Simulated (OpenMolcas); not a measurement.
# AsF3 (arsenic trifluoride), step by step

We compute the energy (HF/ANO-RCC-VDZP), then the energy (CASSCF(2,2)/ANO-RCC-VDZP), then a single-point energy (CASPT2(2,2)/ANO-RCC-VDZP) of AsF3 (arsenic trifluoride). 

The results are computed with OpenMolcas 26.06.

**What is known from experiment.**

Arsenic trifluoride is a pyramidal molecule of C₃ᵥ symmetry. The values below are for the gas and are taken from reference works.

The As–F bond length is given as 1.706 Å [8], as 1.710 Å from electron diffraction and microwave work [7], and, in an older value, as 1.712 ± 0.005 Å [9]. The F–As–F angle is given as 95.8° [5], 95.9°, again from electron diffraction and microwave work [7], and 96.2° [6]. These values span 0.006 Å and 0.4°. A rotational constant of 0.1961011 cm⁻¹ is listed [10]; its size matches B, for rotation about an axis perpendicular to the threefold axis. Arsenic and fluorine each have a single stable isotope, so it refers to one isotopologue.

The vibrational frequencies are 738.5 cm⁻¹ for the symmetric stretch ν₁ (A₁), 336.8 cm⁻¹ for the symmetric bend ν₂ (A₁), 698.8 cm⁻¹ for the degenerate stretch ν₃ (E) and 262.0 cm⁻¹ for the degenerate bend ν₄ (E) [4]. Anharmonicity places observed stretching fundamentals below the harmonic frequencies, here by roughly 1%, which is far more than the last quoted digit.

The electric dipole moment is 2.59 ± 0.05 D [3]. In the ultraviolet photoelectron spectrum the first band, assigned to ionisation from an a₁ orbital, has a vertical energy of 13.00 eV [11].

The enthalpy of formation of the gas from the elements is −187.80 kcal/mol at 298 K and −186.82 kcal/mol at 0 K [2]. An older compilation gives −218.3 kcal/mol at 25 °C [1]; this is about 30 kcal/mol more negative than the usual value, near −188 kcal/mol, and is doubtful. Zero-point energy is greater in the molecule than in the elements from which it forms, so a static reaction energy should be more negative than the 0 K enthalpy, by roughly 2 kcal/mol.

Sources

[1] a printed reference work, on standard heats of formation of inorganic compounds
[2] a printed reference work, on standard thermochemical data for arsenic and barium compounds
[3] a printed reference work, on gas-phase electric dipole moments of inorganic molecules
[4] a printed reference work, on vibrational frequencies of pyramidal inorganic molecules and ions
[5] a printed reference work, on bond angles and electron pair repulsion in molecules
[6] a printed reference work, on shapes of AB3 molecules and bond angles
[7] a printed reference work, on gas-phase structures of small inorganic molecules
[8] a printed reference work, on bond lengths and angles of gas-phase molecules
[9] a printed reference work, on bonding and structure of organoarsenic and organoantimony compounds
[10] a printed reference work, on rotational constants and geometries of four-atomic molecules
[11] a printed reference work, on ultraviolet photoelectron ionization energies of small molecules

The runs below aren't set against these values.

## (1) Starting point

AsF3 has 4 atoms, charge 0, and is taken as a singlet. As SMILES, `F[As](F)F`. The shape comes from GFN2-xTB, which is rough for such elements, and wasn't checked as a minimum.

Bond lengths: F1–As2 1.720 Å, As2–F3 1.720 Å, As2–F4 1.720 Å. Angles: F1–As2–F3 92.9°, F1–As2–F4 92.8°, F3–As2–F4 92.8°.

## (2) The energy at HF/ANO-RCC-VDZP (DKH2) (run 1)

mol.xyz reads:

```xyz
4

F     -0.422490     0.400770     1.336680
As    -0.493240    -0.488210    -0.134190
F      1.191490    -0.833320    -0.106760
F     -0.275770     0.920760    -1.095730
```

step1.inp reads:

```
&GATEWAY
 Coord=mol.xyz
 Basis=ANO-RCC-VDZP
 Group=NoSym

&SEWARD

&SCF
 PrOrbitals=1 1
```

The run is started by

```console
$ export MOLCAS_MEM=1860
$ pymolcas step1.inp > step1.log
```

Log:

```text
--- Start Module: gateway ---
[...]
--- Stop Module: gateway /rc=_RC_ALL_IS_WELL_ ---
--- Start Module: seward ---
[...]
      Basis functions           69
--- Stop Module: seward /rc=_RC_ALL_IS_WELL_ ---
[...]
--- Start Module: scf ---
[...]
       Convergence after  10 Iterations
[...]
::    Total SCF energy                              -2557.6825029361
[...]
      Total spin, S                                     0.0000000000
[...]
      Total electronic charge=   60.000000
      Total            charge=   -0.000000
[...]
      Dipole Moment (debye):
      Origin of the operator (angstrom)=   -0.2091   -0.2070   -0.0569
                   X= -2.5998E+00               Y= -2.5727E+00               Z= -7.0898E-01           Total=  3.7257E+00
      Quadrupole Moment (debye*angstrom):
[...]
--- Stop Module: scf /rc=_RC_ALL_IS_WELL_ ---
[...]
```

Wall time 14 s (1 thread of Intel Xeon Platinum 8259CL at 2.50GHz (Skylake/Cascade Lake), shared host); peak memory 0.46 GiB.

## (3) The energy at CASSCF(2,2)/ANO-RCC-VDZP (DKH2) (run 2)

mol.xyz is that of step 2.

step2.inp reads:

```
&GATEWAY
Coord
mol.xyz
Basis
ANO-RCC-VDZP
Group
NoSym
&SEWARD
&RASSCF
FileOrb
$CurrDir/step1.ScfOrb
Spin
1
Nactel
2 0 0
Inactive
29
Ras2
2
OrbListing
Nothing
OrbAppear
Compact
```

The run is started by

```console
$ export MOLCAS_MEM=1860
$ pymolcas step2.inp > step2.log
```

Log:

```text
--- Start Module: gateway ---
[...]
--- Stop Module: gateway /rc=_RC_ALL_IS_WELL_ ---
--- Start Module: seward ---
[...]
      Basis functions           69
--- Stop Module: seward /rc=_RC_ALL_IS_WELL_ ---
[...]
--- Start Module: rasscf ---
[...]
      Number of active orbitals                  2
[...]
      Spin quantum number                      0.0
[...]
      Active orbitals                            2
[...]
      Number of CSFs                             3
[...]
      Number of root(s) required                 1
[...]
      Convergence after 21 iterations
[...]
      printout of CI-coefficients larger than  0.05 for root  1
      energy=   -2557.694386
      conf/sym  11     Coeff  Weight
             1  20   0.99308 0.98621
             3  02  -0.11745 0.01379
      Natural orbitals and occupation numbers for root  1
      sym 1:   1.972412   0.027588
      ************************************************************************************************************************
      *                                                    Final results                                                     *
[...]
::    RASSCF root number  1 Total energy:  -2557.69438578
[...]
      Total electronic charge=   60.000000
      Total            charge=   -0.000000
[...]
      Dipole Moment (debye):
      Origin of the operator (angstrom)=   -0.2091   -0.2070   -0.0569
                   X= -2.6466E+00               Y= -2.6148E+00               Z= -7.2523E-01           Total=  3.7904E+00
      Quadrupole Moment (debye*angstrom):
[...]
--- Stop Module: rasscf /rc=_RC_ALL_IS_WELL_ ---
[...]
```

It took 18 s on 1 thread of Intel Xeon Platinum 8259CL at 2.50GHz (Skylake/Cascade Lake), shared host; peak memory 0.46 GiB.

## (4) A single-point energy at CASPT2(2,2)/ANO-RCC-VDZP (DKH2, ipea shift 0.25 Eh, pt2 variant SS) (run 3)

mol.xyz is that of step 3.

step3.inp reads:

```
>>> EXPORT MOLCAS_PRINT=2
&gateway
coord = mol.xyz
basis = ANO-RCC-VDZP
group = NoSym
&seward
&rasscf
fileorb = $CurrDir/step2.RasOrb
spin = 1
nactel = 2 0 0
inactive = 29
ras2 = 2
orblisting = Nothing
orbappear = Compact
&caspt2
imaginary = 0.2
```

The run is started by

```console
$ export MOLCAS_MEM=1860
$ pymolcas step3.inp > step3.log
```

Log:

```text
--- Start Module: gateway ---
[...]
--- Stop Module: gateway /rc=_RC_ALL_IS_WELL_ ---
[...]
      Basis functions           69
[...]
--- Start Module: rasscf ---
[...]
      Number of active orbitals                  2
[...]
      Spin quantum number                      0.0
[...]
      Active orbitals                            2
[...]
      Number of CSFs                             3
[...]
      Number of root(s) required                 1
[...]
      Convergence after  4 iterations
[...]
      printout of CI-coefficients larger than  0.05 for root  1
      energy=   -2557.694386
      conf/sym  11     Coeff  Weight
             1  20   0.99308 0.98621
             3  02  -0.11745 0.01379
      Natural orbitals and occupation numbers for root  1
      sym 1:   1.972412   0.027588
      ************************************************************************************************************************
      *                                                    Final results                                                     *
[...]
::    RASSCF root number  1 Total energy:  -2557.69438578
[...]
      Total electronic charge=   60.000000
      Total            charge=   -0.000000
[...]
      Dipole Moment (debye):
      Origin of the operator (angstrom)=   -0.2091   -0.2070   -0.0569
                   X= -2.6466E+00               Y= -2.6148E+00               Z= -7.2524E-01           Total=  3.7904E+00
      Quadrupole Moment (debye*angstrom):
[...]
--- Stop Module: rasscf /rc=_RC_ALL_IS_WELL_ ---
[...]
--- Start Module: caspt2 ---
[...]
      E2 (Variational):          -0.6838266191
      Total energy:           -2558.3782123972
[...]
      Reference weight:           0.84582
[...]
::    CASPT2 Root  1     Total energy:  -2558.37821240
[...]
--- Stop Module: caspt2 /rc=_RC_ALL_IS_WELL_ ---
[...]
```

Wall time 15 s (1 thread of Intel Xeon Platinum 8259CL at 2.50GHz (Skylake/Cascade Lake), shared host); peak memory 0.46 GiB.

## (5) What came out

| quantity | value |
| --- | --- |
| run 1, HF/ANO-RCC-VDZP: total energy | -2557.68250 Eh |
| run 1, HF/ANO-RCC-VDZP: dipole moment | 3.73 D |
| run 1, HF/ANO-RCC-VDZP: HOMO energy | -14.00 eV |
| run 1, HF/ANO-RCC-VDZP: LUMO energy | 1.53 eV |
| run 1, HF/ANO-RCC-VDZP: HOMO–LUMO gap | 15.53 eV |
| run 2, CASSCF(2,2)/ANO-RCC-VDZP: total energy | -2557.69439 Eh |
| run 2, CASSCF(2,2)/ANO-RCC-VDZP: dipole moment (CASSCF density) | 3.79 D |
| run 3, CASPT2(2,2)/ANO-RCC-VDZP: total energy | -2558.37821 Eh |
| run 3, CASPT2(2,2)/ANO-RCC-VDZP: dipole moment (CASSCF density) | 3.79 D |

**Reading.** Mulliken charges (run 2, CASSCF(2,2)/ANO-RCC-VDZP) run from -0.46 on F1 to +1.37 on As2; they depend strongly on the basis. Mulliken charges (run 3, CASPT2(2,2)/ANO-RCC-VDZP) of the CASSCF density run from -0.46 on F1 to +1.37 on As2.
